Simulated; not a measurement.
# One shape, several levels: triplet ClTl

Wanted: a comparison of 3 runs (U-r2SCAN0/def2-TZVPP, RPA@PBE0/def2-TZVPP, UCCSD/def2-TZVPP) of triplet ClTl. 

The results are computed with an electronic-structure code.

**Experimental background.**

Thallium monochloride, TlCl, as a free molecule

Gaseous TlCl is a closed-shell diatomic in which thallium(I) keeps its 6s pair and is bound to chlorine by a largely ionic bond. In the $X\,^1\Sigma^+$ ground state, compiled spectroscopic constants give an equilibrium bond length $r_e = 2.485$ Å, a rotational constant $B_e = 0.0914\ \mathrm{cm^{-1}}$ and a harmonic frequency $\omega_e = 283.7\ \mathrm{cm^{-1}}$ [1]. The length and the rotational constant are consistent with each other for $^{205}\mathrm{Tl}^{35}\mathrm{Cl}$.

The polarity of the bond shows in the dipole moment, compiled as $4.44 \pm 0.09$ D [7]; this is an older value, and later measurements give about 4.54 D. It shows also in the $^{35}\mathrm{Cl}$ quadrupole coupling, $eQq/h = -15.8$ MHz from microwave hyperfine structure [6], far smaller in magnitude than in covalent $\mathrm{Cl_2}$. Another compilation gives the same magnitude without regard to sign [5].

For the strength of the bond, reference works give $D_0 = 369\ \mathrm{kJ\,mol^{-1}}$ for $^{205}\mathrm{Tl}^{35}\mathrm{Cl}$ [2], a dissociation energy of $364\ \mathrm{kJ\,mol^{-1}}$ [4], and a rounded 3.8 eV [3], which is compatible with both. Spin-orbit coupling is decisive here: it lowers the free thallium atom by roughly 0.6 eV relative to its multiplet average, so a calculation without it overestimates the dissociation energy by an amount of that order.

In the ultraviolet, the molecule has an absorption maximum at 251.9 nm [3], which is a band position and not an adiabatic excitation energy.

Sources

[1] a printed reference work, on spectroscopic constants of diatomic molecules
[2] a printed reference work, on Group 13 diatomic hydrides and halides
[3] a printed reference work, on molecular absorption spectrometry of diatomic metal halides
[4] a printed reference work, on melting points, boiling points and bond dissociation energies
[5] a printed reference work, on nuclear quadrupole coupling in diatomic halides
[6] a printed reference work, on nuclear quadrupole coupling constants and chemical bonding
[7] a printed reference work, on gas-phase electric dipole moments of inorganic molecules

This is context; the session makes no direct comparison.

### Step 1. The molecule

The species is ClTl (2 atoms), typed as a triplet with charge 0. As SMILES of the parent species, `[Cl][Tl]`. The bond length is the one measured for the parent species. That shape belongs to the parent species and isn't relaxed for this state.

Bond lengths: Cl1–Tl2 2.485 Å.

### Step 2. A single-point energy at U-r2SCAN0/def2-TZVPP (core potential) (run 1)

File job.yaml:

```yaml
crystal:
  periodic: [false, false, false]
  atoms:
    - {symbol: Cl, position_ang: [0.000000, 0.000000, 0.000000]}
    - {symbol: Tl, position_ang: [0.000000, 0.000000, 2.484826]}
basis:
  gaussian:
    orbitals: def2-TZVPP
accuracy: high
hamiltonian:
  xc: {name: r2SCAN0}
output: {orbitals: {seedname: orbitals}}
magnetization:
  spin_polarized: true
  initial_magnetization: 2
```

Command:

```console
dft run job.yaml --threads 1 --pin off --max-ram 3480MiB --events-out events.jsonl --progress --plain --runs-dir runs
```

What it wrote:

```text
Warning: RAYON_NUM_THREADS=1 ignored (pool sized by the plan → 1); use --threads N
Functional definition: r2SCAN0
  name "r2SCAN0"
  parameter a = 0.25
  parameter k0 = 0.174
  parameter k1 = 0.065
  parameter a1 = 4.9479
  exchange = (1 - a)*r2scan_x(k0 = k0, k1 = k1, a1 = a1) + a*exact_x
  correlation = r2scan_c
1423 factors; integrals over basis functions are off by at most 3.5e-9 eV
mean field evaluation 1: about -17214.7656 eV, gradient 8.3e0 eV
mean field evaluation 2: about -17214.6005 eV, gradient 1.1e1 eV
mean field evaluation 4: about -17215.2065 eV, gradient 1.2e0 eV
mean field evaluation 8: about -17215.2432 eV, gradient 1.6e-1 eV
mean field evaluation 16: about -17215.2435 eV, gradient 2.0e-4 eV
mean field evaluation 32: about -17214.3370 eV, gradient 7.2e0 eV
mean field -17215.24350424 eV, -632.6485298698 hartree, gradient 3.0e-8 eV, S^2 2.013867; 2 other end points of the search recorded, 0 dependent functions left out
reference -17215.24351189 eV, -632.6485301506 hartree; 20, 18 occupied and 72, 74 virtual orbitals, 1423 factors
Total energy: -17215.24351189 eV, -632.6485301506 hartree
```

Run time: 26 s. Hardware: 1 thread of Arm Neoverse V1, shared host; peak memory 0.42 GiB.

### Step 3. A single-point energy at RPA@PBE0/def2-TZVPP (core potential) (run 2)

File in.yaml:

```yaml
crystal:
  periodic: [false, false, false]
  atoms:
    - {symbol: Cl, position_ang: [0.000000, 0.000000, 0.000000]}
    - {symbol: Tl, position_ang: [0.000000, 0.000000, 2.484826]}
basis:
  gaussian:
    orbitals: def2-TZVPP
magnetization:
  spin_polarized: true
  initial_magnetization: 2
hamiltonian:
  xc: {name: PBE0}
correlation:
  method: rpa
  frozen_orbitals: {Cl: 5, Tl: 4}
accuracy: high
```

Command:

```console
dft run in.yaml --threads 1 --pin off --max-ram 3480MiB --events-out events.jsonl --progress --plain --runs-dir runs
```

What it wrote (excerpt; [...] marks lines left out):

```text
Warning: RAYON_NUM_THREADS=1 ignored (pool sized by the plan → 1); use --threads N
Functional definition: PBE0
  name "PBE0"
[...]
1423 factors; integrals over basis functions are off by at most 3.5e-9 eV
[...]
mean field -17211.42641135 eV, -632.5082542932 hartree, gradient 2.3e-8 eV, S^2 2.008540; 7 other end points of the search recorded, 0 dependent functions left out
9 core orbitals not correlated: weight in the atoms' cores, before any rotation towards them, 1.000 or more for the frozen orbitals, at most 0.000 for the correlated occupied ones
reference -17169.38700944 eV, -630.9633347685 hartree; 11, 9 occupied and 72, 74 virtual orbitals, 1423 factors
Total energy: -17187.75435692 eV, -631.6383223385 hartree
```

Run time: 23 s. Hardware: 1 thread of Arm Neoverse V1, shared host; peak memory 0.38 GiB.

### Step 4. The energy at UCCSD/def2-TZVPP (core potential) (run 3)

in.yaml, as its differences from that of step 3:

```diff
@@ -11,7 +11,7 @@
   initial_magnetization: 2
-hamiltonian:
-  xc: {name: PBE0}
+accuracy: high
+scf:
+  omitted_lower_state_checks: [cluster_reference, increment]
 correlation:
-  method: rpa
+  method: ccsd
   frozen_orbitals: {Cl: 5, Tl: 4}
-accuracy: high
```

Command:

```console
dft run in.yaml --threads 1 --pin off --max-ram 3480MiB --events-out events.jsonl --progress --plain --runs-dir runs
```

What it wrote (excerpt; [...] marks lines left out):

```text
Warning: RAYON_NUM_THREADS=1 ignored (pool sized by the plan → 1); use --threads N
Functional definition: HF
  name "HF"
[...]
1423 factors; integrals over basis functions are off by at most 3.5e-9 eV
[...]
mean field -17169.89150318 eV, -630.9818745713 hartree, gradient 2.7e-8 eV, S^2 2.043530; 10 other end points of the search recorded, 0 dependent functions left out
9 core orbitals not correlated: weight in the atoms' cores, before any rotation towards them, 1.000 or more for the frozen orbitals, at most 0.000 for the correlated occupied ones
reference -17169.89150318 eV, -630.9818745713 hartree; 11, 9 occupied and 72, 74 virtual orbitals, 1423 factors
second order -14.01467700 eV of doubles, -0.00000000 eV of singles
cycle   1  -13.55394218 eV  change    4.6e-1 eV  update   9.3e-2
[...]
cycle  22  -13.98331241 eV  change  -8.1e-10 eV  update  9.9e-10
Total energy: -17183.87481559 eV, -631.4957518242 hartree
Checks for a lower state left out: cluster_reference, increment
```

It took 35 s on 1 thread of Arm Neoverse V1, shared host; peak memory 0.69 GiB.

### Step 5. Overview of the runs

| run | level | frozen core orbitals | energy (Eh) | ⟨S²⟩ | wall time |
| --- | --- | --- | --- | --- | --- |
| 1 | U-r2SCAN0/def2-TZVPP (core potential) | – | -632.648530 | 2.014 | 26 s |
| 2 | RPA@PBE0/def2-TZVPP (core potential) | 9 | -631.638322 | 2.009 | 23 s |
| 3 | UCCSD/def2-TZVPP (core potential) | 9 | -631.495752 | 2.044 | 35 s |

### Step 6. Outcome

```
                                          quantity          value
                               run 3: total energy  -631.49575 Eh
run 3: correlation energy (9 core orbitals frozen)     -513.9 mEh
                                       run 3: ⟨S²⟩          2.044
                              run 3: T1 diagnostic          0.022
```

All runs together took 85 s, the longest 35 s.
